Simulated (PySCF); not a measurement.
# PH (SMILES [PH]) at UPBE/ccECP-cc-pVDZ (core potential)

What is the energy change on altering one bond length of PH at UPBE/ccECP-cc-pVDZ (core potential)? 

Program for the calculation: PySCF 2.14.0.

6 further runs of the same task are left out: 6 set aside as unsound or not needed.

**What is known from experiment.**

The values here are for the free PH radical in the gas phase and its deuterated form PD, all taken from reference works. For the X ³Σ⁻ ground state, an equilibrium P–H bond length of 1.422 Å is tabulated [2]. Rotational analysis of the emission bands of ³¹P²H gives r₀ = 1.429 Å in the same state and 1.461 Å in the excited A ³Π state [3], so the bond lengthens by 0.032 Å on excitation. The r₀ values are effective lengths for the lowest vibrational level and include zero-point motion, which makes them longer than the equilibrium length by roughly 0.01 Å.

The rotational constants B₀, from the electronic emission spectrum, are 8.412 cm⁻¹ (X ³Σ⁻) and 8.025 cm⁻¹ (A ³Π) for ³¹P¹H, and 4.363 and 4.175 cm⁻¹ for the same two states of ³¹P²H [3]. Deuteration nearly halves B₀ because it almost doubles the reduced mass, while the drop from X to A in both isotopologues reflects the longer bond of the excited state. These constants also refer to the lowest vibrational level, and so lie slightly below the equilibrium constants.

The harmonic frequency ωₑ of the ground state is tabulated as 2380 cm⁻¹ [2], but this is an old value, and later measurements give about 2365 cm⁻¹. The electron affinity of the neutral radical is 1.03 eV [1].

Sources

[1] a printed reference work, on molecular dipole moments, polarizabilities and electron affinities
[2] a printed reference work, on ab initio calculations of small molecule properties
[3] a printed reference work, on spectroscopic constants of diatomic molecules

The runs below aren't set against these values.

**1. The system as given**

The species is PH (2 atoms), meant as a triplet with charge 0. As SMILES, `[PH]`. The shape is that of a GFN2-xTB optimisation.

Bond lengths: P1–H2 1.399 Å.

**2. The energy at UPBE/ccECP-cc-pVDZ (core potential)**

File run.py:

```python
from pyscf import gto, dft

mol = gto.M(
    atom='''
P        0.000000       0.000000       0.000000
H        0.000000       0.000000       1.399070
''',
    charge=0,
    max_memory=1860,
    basis='ccecp-cc-pvdz',
    ecp='ccecp',
    verbose=3,
    spin=2,
)

mf = dft.UKS(mol)
mf.xc = 'pbe'
mf.conv_tol = 1e-10
mf.grids.level = 5
mf.kernel()
if not mf.converged:
    mf = mf.newton().run(mf.mo_coeff, mf.mo_occ)

e_final = mf.e_tot
print('E(%s) = %.9f' % ('PBE', e_final))
```

Started as:

```bash
$ OMP_NUM_THREADS=1 python run.py
```

Output:

```text
WARN: HOMO -0.20225188665268 >= LUMO -0.202251886652681

converged SCF energy = -7.0584084032558  <S^2> = 2.0060773  2S+1 = 3.0040488
E(PBE) = -7.058408403
```

It took 1.7 s on 1 thread of Arm Neoverse V1, shared host; peak memory 0.17 GiB.

**3. The distorted shape at the same level**

File mol.xyz:

```xyz
2

P      0.000000     0.000000    -2.518330
H      0.000000     0.000000     1.399070
```

File calc.py:

```python
from pyscf import gto, dft

mol = gto.Mole()
mol.atom = 'mol.xyz'
mol.ecp = 'ccecp'
mol.charge = 0
mol.verbose = 4
mol.max_memory = 1860
mol.spin = 2
mol.basis = 'ccecp-cc-pvdz'
mol.build()

calc0 = dft.UKS(mol)
calc0.xc = 'pbe'
calc0.conv_tol = 1e-10
calc0.grids.level = 5
calc0.kernel()
if not calc0.converged:
    calc0 = calc0.newton().run(calc0.mo_coeff, calc0.mo_occ)

e_tot = calc0.e_tot
print('Final energy', e_tot)
```

Started as:

```bash
$ OMP_NUM_THREADS=1 python calc.py
```

Output:

```text
PySCF version 2.14.0

[INPUT] num. atoms = 2
[INPUT] num. electrons = 6
[INPUT] charge = 0
[INPUT] spin (= nelec alpha-beta = 2S) = 2
[INPUT] symmetry False subgroup None
[INPUT] Mole.unit = angstrom
[INPUT] Symbol           X                Y                Z      unit          X                Y                Z       unit  Magmom
[INPUT]  1 P      0.000000000000   0.000000000000  -2.518330000000 AA    0.000000000000   0.000000000000  -4.758953991276 Bohr   0.0
[INPUT]  2 H      0.000000000000   0.000000000000   1.399070000000 AA    0.000000000000   0.000000000000   2.643859129095 Bohr   0.0

nuclear repulsion = 0.675418914228825
number of shells = 8
number of NR pGTOs = 61
number of NR cGTOs = 18
basis = ccecp-cc-pvdz
ecp = ccecp

[... 37 lines left out ...]
WARN: HOMO -0.191715459087958 >= LUMO -0.191715459087959
[... 58 lines left out ...]
converged SCF energy = -6.94748366193418  <S^2> = 2.9898089  2S+1 = 3.5998938
Final energy -6.947483661934176
```

It took 2.7 s on 1 thread of Arm Neoverse V1, shared host; peak memory 0.17 GiB.

**4. Summary of results**

At UPBE/ccECP-cc-pVDZ (core potential):

```
                                                         quantity        value
                                        first shape: total energy  -7.05841 Eh
                                       first shape: dipole moment       0.72 D
                  first shape: HOMO energy (highest over α and β)     -6.09 eV
                   first shape: LUMO energy (lowest over α and β)     -3.75 eV
                                                first shape: ⟨S²⟩        2.006
                                    distorted shape: total energy  -6.94748 Eh
                                   distorted shape: dipole moment       0.03 D
              distorted shape: HOMO energy (highest over α and β)     -6.28 eV
               distorted shape: LUMO energy (lowest over α and β)     -3.66 eV
                                            distorted shape: ⟨S²⟩        2.990
energy change with the P1–H2 bond stretched from 1.399 to 3.917 Å     3.018 eV
```

In words: With the P1–H2 bond stretched from 1.399 to 3.917 Å the energy rises by 3.02 eV (291 kJ/mol). The first shape isn't relaxed at this level, so the change isn't measured from a minimum. ⟨S²⟩ (distorted shape) is 2.99 where a pure triplet has 2.00: the reference is spin-contaminated.
